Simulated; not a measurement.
# BeO: energies up the ladder

The task, for BeO: energies up the ladder.

Method: the levels named in each step.

**The experiment to reproduce.**

From a printed reference work, monograph, for the gas of BeO: vibrational band 1487 cm⁻¹.

The runs below are set against these values where they give the same quantity.

## Step 1: The structure to begin with

Bond lengths: Be1–O2 1.295 Å.

Structure file:

```xyz
2

Be    0.0000    0.0000    0.0000
O     0.0000    0.0000    1.2947
```

## Step 2: A rough first relaxation, PBE-D4/def2-SVP

Contents of input.yaml:

```yaml
crystal:
  periodic: [false, false, false]
  atoms:
    - { symbol: Be, position_ang: [0.0, 0.0, 0.0] }
    - { symbol: O, position_ang: [0.0, 0.0, 1.29468] }
basis:
  gaussian: { orbitals: def2-SVP }
hamiltonian:
  xc: pbe
  dispersion: d4
relax:
  f_tol: 0.03
  max_steps: 200
```

Launch:

```bash
dft run input.yaml --threads 1 --pin off --max-ram 2560MiB --backend cpu --events-out ev --progress --plain --runs-dir out
```

The log of the run (excerpt; [...] marks lines left out):

```text
Warning: RAYON_NUM_THREADS=1 ignored (pool sized by the plan → 1); use --threads N
[...]
Functional definition: PBE
[...]
270 factors; integrals over basis functions are off by at most 2.9e-4 eV
[...]
mean field -2441.09101078 eV, -89.7084400152 hartree, gradient 2.0e-5 eV, S^2 0.000000; 0 other end points of the search recorded, 0 dependent functions left out
[...]
reference -2441.09104129 eV, -89.7084411365 hartree; 6, 6 occupied and 17, 17 virtual orbitals, 270 factors
relax step   1: F+E_penalty+E_count = -2441.10693822 eV  Δ(F+E_penalty+E_count) = +0.000e0 eV  max|allowed force component| = 3.420e0 eV/Å  Δτ_max = 0.0000 Å  (24 SCF iters, accepted)
[...]
relax step   3: F+E_penalty+E_count = -2441.21066683 eV  Δ(F+E_penalty+E_count) = -1.197e-2 eV  max|allowed force component| = 1.188e-1 eV/Å  Δτ_max = 0.0102 Å  (21 SCF iters, accepted)
[...]
relax step   4: F+E_penalty+E_count = -2441.21082599 eV  Δ(F+E_penalty+E_count) = -1.592e-4 eV  max|allowed force component| = 5.188e-4 eV/Å  Δτ_max = 0.0013 Å  (19 SCF iters, accepted)
270 factors; integrals over basis functions are off by at most 2.5e-4 eV
[...]
mean field -2441.19500438 eV, -89.7122617097 hartree, gradient 2.0e-5 eV, S^2 0.000000; 4 other end points of the search recorded, 0 dependent functions left out
[...]
reference -2441.19503476 eV, -89.7122628261 hartree; 6, 6 occupied and 17, 17 virtual orbitals, 270 factors
Total energy: -2441.21085636 eV, -89.7128442592 hartree
Atom 0 at     0.000000    -0.000000    -0.032312 Å, force    -0.000000     0.000000     0.000519 eV/Å
Atom 1 at    -0.000000     0.000000     1.326992 Å, force     0.000000    -0.000000    -0.000519 eV/Å
Dipole moment:    -0.000000     0.000000    -1.119645 e Å
```

Run time: 2.1 s. Hardware: 1 thread of Intel Xeon at 2.70GHz, shared host; peak memory 0.088 GiB.

The steps of the relaxation:

| step | E - E(step 1) (eV) | largest force component (eV/Å) |
| --- | --- | --- |
| 1 | 0.0000 | 3.4197 |
| 2 | -0.0918 | 1.0788 |
| 3 | -0.1037 | 0.1188 |
| 4 | -0.1039 | 0.0005 |

Step 1 is the start.

Before: Bond lengths: Be1–O2 1.295 Å.

After: Bond lengths: Be1–O2 1.359 Å.

## Step 3: Relaxation, PBE0-D4/def2-TZVPP

Contents of input.yaml:

```yaml
crystal:
  periodic: [false, false, false]
  atoms:
    - { symbol: Be, position_ang: [0.0, 0.0, -0.03231183] }
    - { symbol: O, position_ang: [0.0, 0.0, 1.32699183] }
basis:
  gaussian: { orbitals: def2-TZVPP }
hamiltonian:
  xc: pbe0
  dispersion: d4
relax:
  f_tol: 0.002
  max_steps: 150
```

Launch:

```bash
dft run input.yaml --threads 1 --pin off --max-ram 2560MiB --backend cpu --events-out ev --progress --plain --runs-dir out
```

The log of the run (excerpt; [...] marks lines left out):

```text
Warning: RAYON_NUM_THREADS=1 ignored (pool sized by the plan → 1); use --threads N
[...]
Functional definition: PBE0
[...]
292 factors; their error is unknown
[...]
mean field -2444.01324446 eV, -89.8158301223 hartree, gradient 8.2e-6 eV, S^2 0.000000; 0 other end points of the search recorded, 0 dependent functions left out
[...]
reference -2444.01327421 eV, -89.8158312154 hartree; 6, 6 occupied and 44, 44 virtual orbitals, 292 factors
relax step   1: F+E_penalty+E_count = -2444.02614093 eV  Δ(F+E_penalty+E_count) = +0.000e0 eV  max|allowed force component| = 1.604e0 eV/Å  Δτ_max = 0.0000 Å  (28 SCF iters, accepted)
[...]
relax step   3: F+E_penalty+E_count = -2444.05509787 eV  Δ(F+E_penalty+E_count) = -3.414e-3 eV  max|allowed force component| = 4.440e-2 eV/Å  Δτ_max = 0.0063 Å  (29 SCF iters, accepted)
[...]
relax step   4: F+E_penalty+E_count = -2444.05511720 eV  Δ(F+E_penalty+E_count) = -1.933e-5 eV  max|allowed force component| = 7.851e-4 eV/Å  Δτ_max = 0.0004 Å  (23 SCF iters, accepted)
292 factors; their error is unknown
mean field -2444.04217642 eV, -89.8168933521 hartree, gradient 8.7e-6 eV, S^2 0.000000; 1 other end points of the search recorded, 0 dependent functions left out
[...]
reference -2444.04220742 eV, -89.8168944913 hartree; 6, 6 occupied and 44, 44 virtual orbitals, 292 factors
Total energy: -2444.05514820 eV, -89.8173700562 hartree
Atom 0 at     0.000000    -0.000000    -0.014858 Å, force    -0.000000     0.000000     0.000785 eV/Å
Atom 1 at    -0.000000     0.000000     1.309538 Å, force     0.000000    -0.000000    -0.000785 eV/Å
Dipole moment:     0.000000    -0.000000    -1.302436 e Å
```

Wall time 4.9 s (1 thread of Intel Xeon at 2.70GHz, shared host); peak memory 0.093 GiB.

The steps of the relaxation:

```csv
step,energy from step 1 (eV),largest force component (eV/Å)
1,0.0000,1.6038
2,-0.0255,0.5774
3,-0.0290,0.0444
4,-0.0290,0.0008
```

Step 1 is the start.

Before: Bond lengths: Be1–O2 1.359 Å.

After: Bond lengths: Be1–O2 1.324 Å.

## Step 4: Frequencies, PBE0-D4/def2-TZVPP

Contents of input.yaml:

```yaml
crystal:
  periodic: [false, false, false]
  atoms:
    - { symbol: Be, position_ang: [0.0, 0.0, -0.01485776] }
    - { symbol: O, position_ang: [0.0, 0.0, 1.30953776] }
basis:
  gaussian: { orbitals: def2-TZVPP }
hamiltonian:
  xc: pbe0
  dispersion: d4
phonons: {}
```

Launch:

```bash
dft run input.yaml --threads 1 --pin off --max-ram 2560MiB --backend cpu --events-out ev --progress --plain --runs-dir out
```

The log of the run (excerpt; [...] marks lines left out):

```text
Warning: RAYON_NUM_THREADS=1 ignored (pool sized by the plan → 1); use --threads N
[...]
[... 1 set-up line as earlier in the session ...]
[...]
292 factors; their error is unknown
[...]
mean field -2444.04217642 eV, -89.8168933521 hartree, gradient 5.5e-5 eV, S^2 0.000000; 0 other end points of the search recorded, 0 dependent functions left out
[...]
reference -2444.04220742 eV, -89.8168944913 hartree; 6, 6 occupied and 44, 44 virtual orbitals, 292 factors
[...]
292 factors; their error is unknown
mean field -2444.04217642 eV, -89.8168933521 hartree, gradient 4.1e-7 eV, S^2 0.000000; 0 other end points of the search recorded, 0 dependent functions left out
[...]
reference -2444.04220742 eV, -89.8168944913 hartree; 6, 6 occupied and 44, 44 virtual orbitals, 292 factors
[...]
292 factors; their error is unknown
[...]
reference -2444.04220742 eV, -89.8168944913 hartree; 6, 6 occupied and 44, 44 virtual orbitals, 292 factors
[...]
292 factors; their error is unknown
[...]
mean field -2444.04201970 eV, -89.8168875927 hartree, gradient 2.8e-6 eV, S^2 0.000000; 0 other end points of the search recorded, 0 dependent functions left out
[...]
reference -2444.04205060 eV, -89.8168887285 hartree; 6, 6 occupied and 44, 44 virtual orbitals, 292 factors
[...]
292 factors; their error is unknown
mean field -2444.04201552 eV, -89.8168874391 hartree, gradient 2.9e-6 eV, S^2 0.000000; 0 other end points of the search recorded, 0 dependent functions left out
[...]
reference -2444.04204661 eV, -89.8168885817 hartree; 6, 6 occupied and 44, 44 virtual orbitals, 292 factors
Total energy: -2444.05514820 eV, -89.8173700562 hartree
Atom 0 at     0.000000     0.000000    -0.014858 Å, force    -0.000000    -0.000000     0.000781 eV/Å
Atom 1 at     0.000000     0.000000     1.309538 Å, force     0.000000     0.000000    -0.000781 eV/Å
Dipole moment:    -0.000000    -0.000000    -1.302436 e Å
Vibrations: 1548.26 cm⁻¹, zero-point energy 0.095980 eV
```

Wall time 5.6 s (1 thread of Intel Xeon at 2.70GHz, shared host); peak memory 0.091 GiB.

Harmonic frequencies (cm⁻¹; negative: imaginary): 1548.

## Step 5: Single point, PBE-D4/def2-TZVPP

Changes to input.yaml since step 4:

```diff
@@ -8,4 +8,3 @@
 hamiltonian:
-  xc: pbe0
+  xc: pbe
   dispersion: d4
-phonons: {}
```

Launch:

```bash
dft run input.yaml --threads 1 --pin off --max-ram 2560MiB --backend cpu --events-out ev --progress --plain --runs-dir out
```

The log of the run:

```text
Warning: RAYON_NUM_THREADS=1 ignored (pool sized by the plan → 1); use --threads N
Engine: dft, x86_64-unknown-linux-gnu
[... 1 set-up line as earlier in the session ...]
  parameter kappa = 0.804
  parameter beta = 0.06672455060314922
  exchange = pbe_x(kappa = kappa, mu = beta*pi^2/3)
  correlation = pbe_c(beta = beta)
292 factors; their error is unknown
mean field evaluation 1: about -2430.5037 eV, gradient 8.5e1 eV
mean field evaluation 2: about -2244.3165 eV, gradient 1.9e2 eV
mean field evaluation 4: about -2444.0179 eV, gradient 1.1e1 eV
mean field evaluation 8: about -2444.2592 eV, gradient 1.1e-1 eV
mean field evaluation 16: about -2424.7303 eV, gradient 5.8e1 eV
mean field -2444.25516847 eV, -89.8247206655 hartree, gradient 5.8e-5 eV, S^2 0.000000; 3 other end points of the search recorded, 0 dependent functions left out
reference -2444.25520740 eV, -89.8247220964 hartree; 6, 6 occupied and 44, 44 virtual orbitals, 292 factors
Total energy: -2444.27108446 eV, -89.8253055675 hartree
```

It took 0.82 s on 1 thread of Intel Xeon at 2.70GHz, shared host; peak memory 0.081 GiB.

## Step 6: Single point, r2SCAN-D4/def2-TZVPP

Changes to input.yaml since step 5:

```diff
@@ -8,3 +8,3 @@
 hamiltonian:
-  xc: pbe
+  xc: r2scan
   dispersion: d4
```

Launch:

```bash
dft run input.yaml --threads 1 --pin off --max-ram 2560MiB --backend cpu --events-out ev --progress --plain --runs-dir out
```

The log of the run:

```text
Warning: RAYON_NUM_THREADS=1 ignored (pool sized by the plan → 1); use --threads N
[... 1 set-up line as earlier in the session ...]
Functional definition: r2SCAN
  parameter k0 = 0.174
  parameter k1 = 0.065
  parameter a1 = 4.9479
  exchange = r2scan_x(k0 = k0, k1 = k1, a1 = a1)
  correlation = r2scan_c
292 factors; their error is unknown
mean field evaluation 1: about -2433.6112 eV, gradient 8.0e1 eV
mean field evaluation 2: about -2265.1972 eV, gradient 1.8e2 eV
mean field evaluation 4: about -2445.7030 eV, gradient 7.1e0 eV
mean field evaluation 8: about -2445.8150 eV, gradient 1.1e-1 eV
mean field evaluation 16: about -2445.8133 eV, gradient 8.7e-5 eV
mean field -2445.81332045 eV, -89.8819816949 hartree, gradient 8.7e-5 eV, S^2 0.000000; 0 other end points of the search recorded, 0 dependent functions left out
reference -2445.81333440 eV, -89.8819822075 hartree; 6, 6 occupied and 44, 44 virtual orbitals, 292 factors
Total energy: -2445.81669218 eV, -89.8821056037 hartree
```

Wall time 0.93 s (1 thread of Intel Xeon at 2.70GHz, shared host); peak memory 0.089 GiB.

## Step 7: Single point, B3LYP-D4/def2-TZVPP

Changes to input.yaml since step 6:

```diff
@@ -8,3 +8,3 @@
 hamiltonian:
-  xc: r2scan
+  xc: { name: B3LYP }
   dispersion: d4
```

Launch:

```bash
dft run input.yaml --threads 1 --pin off --max-ram 2560MiB --backend cpu --events-out ev --progress --plain --runs-dir out
```

The log of the run:

```text
Warning: RAYON_NUM_THREADS=1 ignored (pool sized by the plan → 1); use --threads N
[... 1 set-up line as earlier in the session ...]
Functional definition: B3LYP
  parameter a0 = 0.2
  parameter ax = 0.72
  parameter ac = 0.81
  exchange = (1 - a0 - ax)*slater_x + ax*b88_x + a0*exact_x
  correlation = (1 - ac)*vwn_rpa_c + ac*lyp_c
292 factors; their error is unknown
mean field evaluation 1: about -2435.1733 eV, gradient 8.0e1 eV
mean field evaluation 2: about -2269.7438 eV, gradient 1.9e2 eV
mean field evaluation 4: about -2447.2246 eV, gradient 7.2e0 eV
mean field evaluation 8: about -2447.3355 eV, gradient 1.1e-1 eV
mean field evaluation 16: about -2447.3384 eV, gradient 2.2e-5 eV
mean field -2447.33843463 eV, -89.9380286070 hartree, gradient 2.2e-5 eV, S^2 0.000000; 0 other end points of the search recorded, 0 dependent functions left out
reference -2447.33862843 eV, -89.9380357293 hartree; 6, 6 occupied and 44, 44 virtual orbitals, 292 factors
Total energy: -2447.36477905 eV, -89.9389967466 hartree
```

Wall time 0.54 s (1 thread of Intel Xeon at 2.70GHz, shared host); peak memory 0.083 GiB.

[end of part 1 of 2]
